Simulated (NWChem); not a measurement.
# F2 (fluorine) at 6 levels

Aim: a comparison of 6 runs (HF/def2-SVP, HF/cc-pVTZ, PBE0/def2-SVP, BLYP/cc-pVTZ, PBE/cc-pVTZ, MP2/cc-pVTZ) of F2 (fluorine). 

Program for the calculation: NWChem 7.3.0.

1 further run of the same task is left out (set aside as unsound or not needed).

**Experimental background.**

The values below, for gaseous F₂ in its electronic ground state, are compiled in reference works and serve as a guide rather than as fine tests. The bond dissociation energy is given as 37.8 kcal/mol at 298 K [1], 156 kJ/mol [3] and 1.66 eV [2]. The last exceeds the usual zero-kelvin value of 1.60 eV by about the zero-point energy. A static calculation without spin–orbit coupling gives a well deeper than the zero-kelvin dissociation energy by about 0.09 eV: some 0.06 eV is zero-point energy, and 0.03 eV comes from the spin–orbit lowering of the two separated atoms. The dissociation enthalpy at 298 K lies about 0.04 eV above the zero-kelvin value.

The equilibrium bond length is 1.4119 Å from Raman spectroscopy [4], also listed as 1.41 Å [2]. An old value of 1.435 Å [5] is too long. The rotational constant, 0.89 cm⁻¹ [9], agrees with the shorter distance; the longer one would give about 0.86 cm⁻¹.

For the stretching vibration, the harmonic constant is 916.6 cm⁻¹ [2], and this is the number to set beside a harmonic calculation. An older value of 892 cm⁻¹ [8] lies near the observed fundamental, which anharmonicity places some 20 cm⁻¹ below the harmonic constant.

The first ionisation energy is 15.686 eV [2] or, rounded, 15.7 eV [6]; an old value of 15.83 eV [7] is high against the usual 15.7 eV. The electron affinity is 2.96 eV [10], an older value slightly below the usual 3.0–3.1 eV. It is to be compared with a calculation in which the anion is relaxed to its own, much longer bond length. The polarizability volume is 1.3 Å³ [11], a rounded older value.

Sources

[1] a printed reference work, on bond dissociation energies of gaseous molecules
[2] a printed reference work, on atomic polarizabilities and spectroscopic constants of diatomic molecules
[3] a printed reference work, on preparation and properties of halogen fluorides
[4] a printed reference work, on bond lengths and angles of gas-phase inorganic molecules
[5] a printed reference work, on semiempirical orbital calculations compared with observed diatomic molecules
[6] a printed reference work, on Hartree-Fock wave functions of diatomic molecules
[7] a printed reference work, on ionisation energies of atoms and small molecules
[8] a printed reference work, on real-space finite-difference calculations of diatomic molecules
[9] a printed reference work, on rotational energy levels and spectroscopy of linear molecules
[10] a printed reference work, on molecular dipole moments, polarizabilities and electron affinities
[11] a printed reference work, on intermolecular forces, dipole moments and molecular polarizabilities

This is context; the session makes no direct comparison.

## (1) The molecule

The species is F2 (2 atoms), meant as a singlet with charge 0. As SMILES, `FF`. Geometry: relaxed at PBE0-D4/def2-TZVP.

Bond lengths: F1–F2 1.376 Å.

## (2) Energy and gradient at HF/def2-SVP (run 1)

run.py

```python
from ase import Atoms
from ase.calculators.nwchem import NWChem

molecule = Atoms(['F', 'F'], positions=[
    [-0.583900, 0.212400, -0.295000],
    [0.583900, -0.212400, 0.295000],
])

calc = NWChem(
    label='f2',
    theory='scf',
    memory='2200 mb',
    basis='def2-SVP',
    basispar='spherical bse',
    scf={'nopen': '0', 'rhf': None, 'thresh': '1e-08', 'maxiter': '80'},
)
molecule.calc = calc

forces = molecule.get_forces()
print(f"energy = {molecule.get_potential_energy():.6f} eV")
print("forces (eV/A):")
for s, f in zip(molecule.symbols, forces):
    print(f"{s:2s} {f[0]:10.5f} {f[1]:10.5f} {f[2]:10.5f}")
print("dipole (e A):", molecule.get_dipole_moment().round(4))
```

Started as:

```bash
$ export ASE_NWCHEM_COMMAND="nwchem PREFIX.nwi > PREFIX.nwo"
$ python run.py
```

What it wrote:

```text
energy = -5401.738987 eV
forces (eV/A):
F     1.62653   -0.59166    0.82178
F    -1.62653    0.59166   -0.82178
dipole (e A): [-0.  0. -0.]
```

The calculator wrote f2.nwi:

```
title "f2"

permanent_dir f2

scratch_dir f2

start f2

geometry units angstrom nocenter noautosym noautoz
  F  -5.8389999999999997e-01 2.1240000000000001e-01 -2.9499999999999998e-01
  F  5.8389999999999997e-01 -2.1240000000000001e-01 2.9499999999999998e-01
end

memory 2200 mb

basis spherical bse noprint
   * library def2-SVP
end

scf
  nopen 0
  rhf
  thresh 1e-08
  maxiter 80
end

task scf gradient
```

f2.nwo:

```text
Northwest Computational Chemistry Package (NWChem) 7.3.0
             --------------------------------------------------------

           Job information
           ---------------

    nwchem branch   = 7.3.0
    use scalapack   = T
    input           = f2.nwi
    prefix          = f2.
    data base       = f2/f2.db
    status          = startup
    nproc           =        1

           Memory information
           ------------------

    heap     =     72089596 doubles =      550.0 Mbytes
    stack    =     72089601 doubles =      550.0 Mbytes
    global   =    144179200 doubles =     1100.0 Mbytes (distinct from heap & stack)
    total    =    288358397 doubles =     2200.0 Mbytes
    verify   = yes
    hardfail = no

[... 89 lines left out ...]
 Convergence threshold     :          1.000E-08
[... 12 lines left out ...]
       Final RHF  results
[... 3 lines left out ...]
      One-electron energy =   -339.761934106367
[... 1 line left out ...]
 Nuclear repulsion energy =     31.159453005178
[... 27 lines left out ...]
                       ROHF Final Molecular Orbital Analysis
[... 170 lines left out ...]
                              NWChem Gradients Module
                              -----------------------

                                        f2

  wavefunction    =   RHF

                         RHF ENERGY GRADIENTS

    atom               coordinates                        gradient
                 x          y          z           x          y          z
   1 F      -1.103411   0.401378  -0.557469   -0.031631   0.011506  -0.015981
   2 F       1.103411  -0.401378   0.557469    0.031631  -0.011506   0.015981

                 ----------------------------------------
                 |  Time  |  1-e(secs)   |  2-e(secs)   |
                 ----------------------------------------
                 |  CPU   |       0.00   |       0.02   |
                 ----------------------------------------
                 |  WALL  |       0.00   |       0.02   |
                 ----------------------------------------

 Task  times  cpu:        0.2s     wall:        0.2s
 Total times  cpu:        0.2s     wall:        0.2s
```

Wall time 1.1 s (1 thread of Intel Xeon 6975P-C (Granite Rapids), shared host); peak memory 0.1 GiB.

## (3) Energy and forces at HF/cc-pVTZ (run 2)

m1.nw

```
START m1
TITLE "F2"
memory stack 880 mb heap 220 mb global 1100 mb
charge 0

GEOMETRY units angstroms noautosym nocenter noautoz
  F     -0.583900     0.212400    -0.295000
  F      0.583900    -0.212400     0.295000
END

BASIS spherical bse
  F library cc-pVTZ
END

SCF
  thresh 1e-08
  maxiter 80
  print low
END

TASK scf gradient
```

Started as:

```bash
$ nwchem m1.nw > m1.out
```

What it wrote:

```text
[...]
  functions       =    60
[...]
  wavefunction    = RHF
[...]
         Total SCF energy =   -198.756013308839
      One-electron energy =   -340.166351367679
      Two-electron energy =    110.250885053662
 Nuclear repulsion energy =     31.159453005178
        Time for solution =      2.0s
[...]
                         RHF ENERGY GRADIENTS
    atom               coordinates                        gradient
                 x          y          z           x          y          z
   1 F      -1.103411   0.401378  -0.557469   -0.037428   0.013615  -0.018909
   2 F       1.103411  -0.401378   0.557469    0.037428  -0.013615   0.018909
 Task  times  cpu:        2.6s     wall:        2.6s
 Total times  cpu:        2.6s     wall:        2.6s
```

Wall time 3.3 s (1 thread of Intel Xeon 6975P-C (Granite Rapids), shared host); peak memory 0.11 GiB.

Runs 3 to 5 aren't shown in full; the table further down has their settings and results.

## (4) Energy and forces at MP2/cc-pVTZ (run 6)

geom.nw

```
START geom
memory 2200 mb
GEOMETRY noautosym nocenter noautoz
 F    -0.583900    0.212400   -0.295000
 F     0.583900   -0.212400    0.295000
END
BASIS spherical bse
 * library cc-pVTZ
END
SCF
 thresh 1e-08
 maxiter 80
END
MP2
 freeze core 2
 tight
END
TASK mp2 gradient
```

Started as:

```bash
$ nwchem geom.nw > geom.out
```

What it wrote:

```text
[...]
  functions       =    60
[...]
  wavefunction    = RHF
[...]
         Total SCF energy =   -198.756013308839
      One-electron energy =   -340.166351367679
      Two-electron energy =    110.250885053662
 Nuclear repulsion energy =     31.159453005178
        Time for solution =      2.0s
[...]
          Total MP2 energy          -199.274300100382
[...]
                         mp2 ENERGY GRADIENTS
    atom               coordinates                        gradient
                 x          y          z           x          y          z
   1 F      -1.103411   0.401378  -0.557469    0.014316  -0.005208   0.007233
   2 F       1.103411  -0.401378   0.557469   -0.014316   0.005208  -0.007233
[...]
```

Wall time 6 s (1 thread of Intel Xeon 6975P-C (Granite Rapids), shared host); peak memory 0.15 GiB.

## (5) Overview of the runs

| run | level | iteration cap | module | energy (Eh) | dipole moment (D) | HOMO energy (eV) | LUMO energy (eV) | wall time |
| --- | --- | --- | --- | --- | --- | --- | --- | --- |
| 1 | HF/def2-SVP | 80 | scf | -198.510248 | 0.00 | -18.00 | 3.48 | 1.1 s |
| 2 | HF/cc-pVTZ | 80 | scf | -198.756013 | – | – | – | 3.3 s |
| 3 | PBE0/def2-SVP | 100 | dft | -199.155661 | 0.00 | -11.30 | -2.84 | 1.8 s |
| 4 | BLYP/cc-pVTZ | 100 | dft | -199.584318 | 0.00 | -8.98 | -4.76 | 4.2 s |
| 5 | PBE/cc-pVTZ | 100 | dft | -199.408142 | 0.00 | -9.00 | -4.83 | 4.8 s |
| 6 | MP2/cc-pVTZ | 80 | mp2 | -199.274300 | 0.00 | -17.88 | 3.37 | 6 s |

## (6) Outcome

```
                                                      quantity          value
                                           run 6: total energy  -199.27430 Eh
run 6: dipole moment (of the density that the program reports)         0.00 D
                    run 6: HOMO energy (Hartree–Fock orbitals)      -17.88 eV
                    run 6: LUMO energy (Hartree–Fock orbitals)        3.37 eV
                  run 6: HOMO–LUMO gap (Hartree–Fock orbitals)       21.25 eV
            run 6: correlation energy (2 core orbitals frozen)     -518.3 mEh
                               run 6: largest force on an atom     0.867 eV/Å
```

Over runs 1, 3, 4, 5 the HOMO–LUMO gap runs from 4.17 eV (PBE/cc-pVTZ) to 21.48 eV (HF/def2-SVP). The two ends differ in method and basis. Totals of different functionals can't be ranked against each other. All runs together took 21 s, the longest 6 s.
